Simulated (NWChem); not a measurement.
# doublet [C2F4]+: levels of theory compared

Aim: a comparison of 5 runs (UHF/STO-3G, UHF/3-21G, UB3LYP/6-31G*, UMP3/6-31G*) of doublet [C2F4]+. 

The results are computed with NWChem 7.3.0.

50 further runs of the same task are left out: 50 set aside as unsound or not needed.

**What is known from experiment.**

Tetrafluoroethylene, C₂F₄: measured energies and geometry of the free molecule

These values for gaseous C₂F₄ come from reference works. Dissociative photoionization gives 0 K onsets of 13.717 ± 0.007 eV for CF₃⁺ + CF, 13.740 ± 0.01 eV for CF⁺ + CF₃ and 14.16 ± 0.04 eV for CF₂⁺ + CF₂ [1]. The first two channels differ only in which fragment carries the charge, so their separation of 0.023 eV is the difference between the ionization energies of CF and CF₃. The 0 K onset for CF⁺ + CF₂ + F is 17.39 ± 0.06 eV [1]. It lies 3.65 eV above that for CF⁺ + CF₃, which corresponds to the energy needed to remove F from CF₃. Loss of F from excited states, giving C₂F₃⁺, sets in at 15.88 ± 0.03 eV [1]; this onset is better taken as an upper limit to the ground-state reaction energy than as that energy itself.

The first ionization potential is 10.12 eV [2], close to the well-known adiabatic value. A vertical energy calculated at the neutral geometry lies higher, because the C=C bond lengthens on ionization.

The C–F bond length from gas electron diffraction is 1.319 Å [5]. The F–C–F angle is given as 112.4° [4] and as 114° [3]; the latter is an older, rounded value, and the former is preferred.

The compiled formation enthalpies are doubtful. They are −155.5 kcal/mol at 298.15 K and −154.68 kcal/mol at 0 K [7], and −650.6 kJ/mol [6], which is the 298.15 K value in other units and not independent support. All are old and not negative enough: the usual room-temperature value is now about −675 kJ/mol.

Sources

[1] a printed reference work, on dissociative photoionization thermochemistry of fluorinated ethenes
[2] a printed reference work, on ionization potentials of molecular species
[3] a printed reference work, on bond angles and electron pair repulsion in molecules
[4] a printed reference work, on molecular geometry and bond angles from electron pair domains
[5] a printed reference work, on gas-phase molecular structures of organic and organometallic molecules
[6] a printed reference work, on thermochemistry of gases and solids in plasma processing
[7] a printed reference work, on thermochemical properties of small carbon compounds

This is context; the session makes no direct comparison.

## Step 1: The system as given

[C2F4]+ has 6 atoms, charge +1, and is taken as a doublet. SMILES of the parent species: `FC(F)=C(F)F`. The coordinates come from a PBE0-D4/def2-TZVP relaxation. That shape belongs to the parent species and isn't relaxed for this state.

Bond lengths: F1–C2 1.310 Å, C2–F3 1.310 Å, C2–C4 1.320 Å, C4–F5 1.310 Å, C4–F6 1.310 Å. Angles: F1–C2–F3 113.3°, F1–C2–C4 123.4°, F3–C2–C4 123.4°, C2–C4–F5 123.4°, C2–C4–F6 123.4°, F5–C4–F6 113.3°.

## Step 2: A single-point energy at UHF/STO-3G (run 1)

Input file a.nw:

```
start a
memory total 2200 mb
charge 1
geometry units atomic noautosym nocenter noautoz
F      2.20946778    -2.14389429    -1.33792610
C      0.38266954    -1.20980266     0.04856596
F     -0.63778257    -2.87351755     1.57281905
C     -0.35602440     1.16936253    -0.07766774
F      0.66423873     2.83326638    -1.60173186
F     -2.18301162     2.10345415     1.30882431
end
basis spherical bse
* library STO-3G
end
scf
nopen 1
uhf
thresh 1e-08
maxiter 80
print medium
end
task scf
```

On the command line:

```bash
nwchem a.nw > a.out
```

Log:

```text
[...]
  functions       =    30
[...]
  wavefunction    = UHF
[...]
         Total SCF energy =   -466.639204483756
      One electron energy =  -1126.002141667656
      Two electron energy =    413.807716360954
 Nuclear repulsion energy =    245.555220822947
                       Sz =      0.5000
                 Sz(Sz+1) =      0.7500
                      S^2 =      0.7524
[...]
```

Wall time 2.5 s (1 thread of Intel Xeon Platinum 8259CL at 2.50GHz (Skylake/Cascade Lake), shared host); peak memory 0.098 GiB.

## Step 3: A single-point energy at UHF/3-21G (run 2)

Input file nw.nw:

```
START nw
memory stack 880 mb heap 220 mb global 1100 mb
charge 1

GEOMETRY units au noautosym nocenter noautoz
  F      2.20946778    -2.14389429    -1.33792610
  C      0.38266954    -1.20980266     0.04856596
  F     -0.63778257    -2.87351755     1.57281905
  C     -0.35602440     1.16936253    -0.07766774
  F      0.66423873     2.83326638    -1.60173186
  F     -2.18301162     2.10345415     1.30882431
END

BASIS spherical bse
  F library 3-21G
  C library 3-21G
END

SCF
  doublet
  uhf
  thresh 1e-08
  maxiter 80
END

TASK scf energy
```

On the command line:

```bash
nwchem nw.nw > nw.out
```

Log:

```text
[...]
  functions       =    54
[...]
  wavefunction    = UHF
[...]
         Total SCF energy =   -470.480072830048
      One electron energy =  -1127.717859857220
      Two electron energy =    411.682566204225
 Nuclear repulsion energy =    245.555220822947
                       Sz =      0.5000
                 Sz(Sz+1) =      0.7500
                      S^2 =      0.7538
[...]
```

Run time: 3.9 s. Hardware: 1 thread of Intel Xeon Platinum 8259CL at 2.50GHz (Skylake/Cascade Lake), shared host; peak memory 0.099 GiB.

Runs 3 to 4 aren't shown in full; the table further down has their settings and results.

## Step 4: The energy at UMP3/6-31G(d) (spherical functions) (run 5)

Input file work.nw:

```
START work
TITLE "C2F4"
memory stack 330 mb heap 110 mb global 1760 mb
charge 1

GEOMETRY noautosym nocenter noautoz
  F      1.169200    -1.134500    -0.708000
  C      0.202500    -0.640200     0.025700
  F     -0.337500    -1.520600     0.832300
  C     -0.188400     0.618800    -0.041100
  F      0.351500     1.499300    -0.847600
  F     -1.155200     1.113100     0.692600
END

BASIS spherical bse
  * library 6-31G*
END

SCF
  doublet
  uhf
  thresh 1e-08
  maxiter 80
END

TCE
  scf
  mbpt3
  freeze core 6
  maxiter 60
END

TASK tce energy
```

On the command line:

```bash
nwchem work.nw > work.out
```

Log:

```text
[...]
  functions       =    84
[...]
  wavefunction    = UHF
[...]
         Total SCF energy =   -473.058175039535
      One electron energy =  -1132.139796007999
      Two electron energy =    413.526382492522
 Nuclear repulsion energy =    245.555238475942
                       Sz =      0.5000
                 Sz(Sz+1) =      0.7500
                      S^2 =      0.7547
[...]
         Wavefunction type : Unrestricted Hartree-Fock
          No. of electrons :    47
[...]
         Spin multiplicity : doublet
[...]
```

Wall time 52 s (1 thread of Intel Xeon Platinum 8259CL at 2.50GHz (Skylake/Cascade Lake), shared host); peak memory 1.4 GiB.

## Step 5: All runs side by side

```csv
run,level,iteration cap,module,energy (Eh),HOMO energy (eV),LUMO energy (eV),⟨S²⟩,wall time
1,UHF/STO-3G,80,scf,-466.639204,-17.57,-6.69,0.752,2.5 s
2,UHF/3-21G,80,scf,-470.480073,-20.57,-9.38,0.754,3.9 s
3,UB3LYP/6-31G* (spherical functions),100,dft,-475.131148,-15.87,-12.94,0.751,45 s
4,UB3LYP/6-31G* (Cartesian functions),100,dft,-475.135891,-15.87,-12.94,0.751,22 s
5,UMP3/6-31G* (spherical functions),80,tce,-473.952736,-20.52,-8.52,0.755,52 s
```

## Step 6: Outcome

```
                                                         quantity          value
                                              run 5: total energy  -473.95274 Eh
run 5: HOMO energy (Hartree–Fock orbitals) (highest over α and β)      -20.52 eV
 run 5: LUMO energy (Hartree–Fock orbitals) (lowest over α and β)       -8.52 eV
               run 5: correlation energy (6 core orbitals frozen)     -894.6 mEh
                         run 5: ⟨S²⟩ of the reference determinant          0.755
```

**Reading.** In run 1 the basis is minimal, so the values are rough. All runs together took 2.1 min, the longest 52 s.
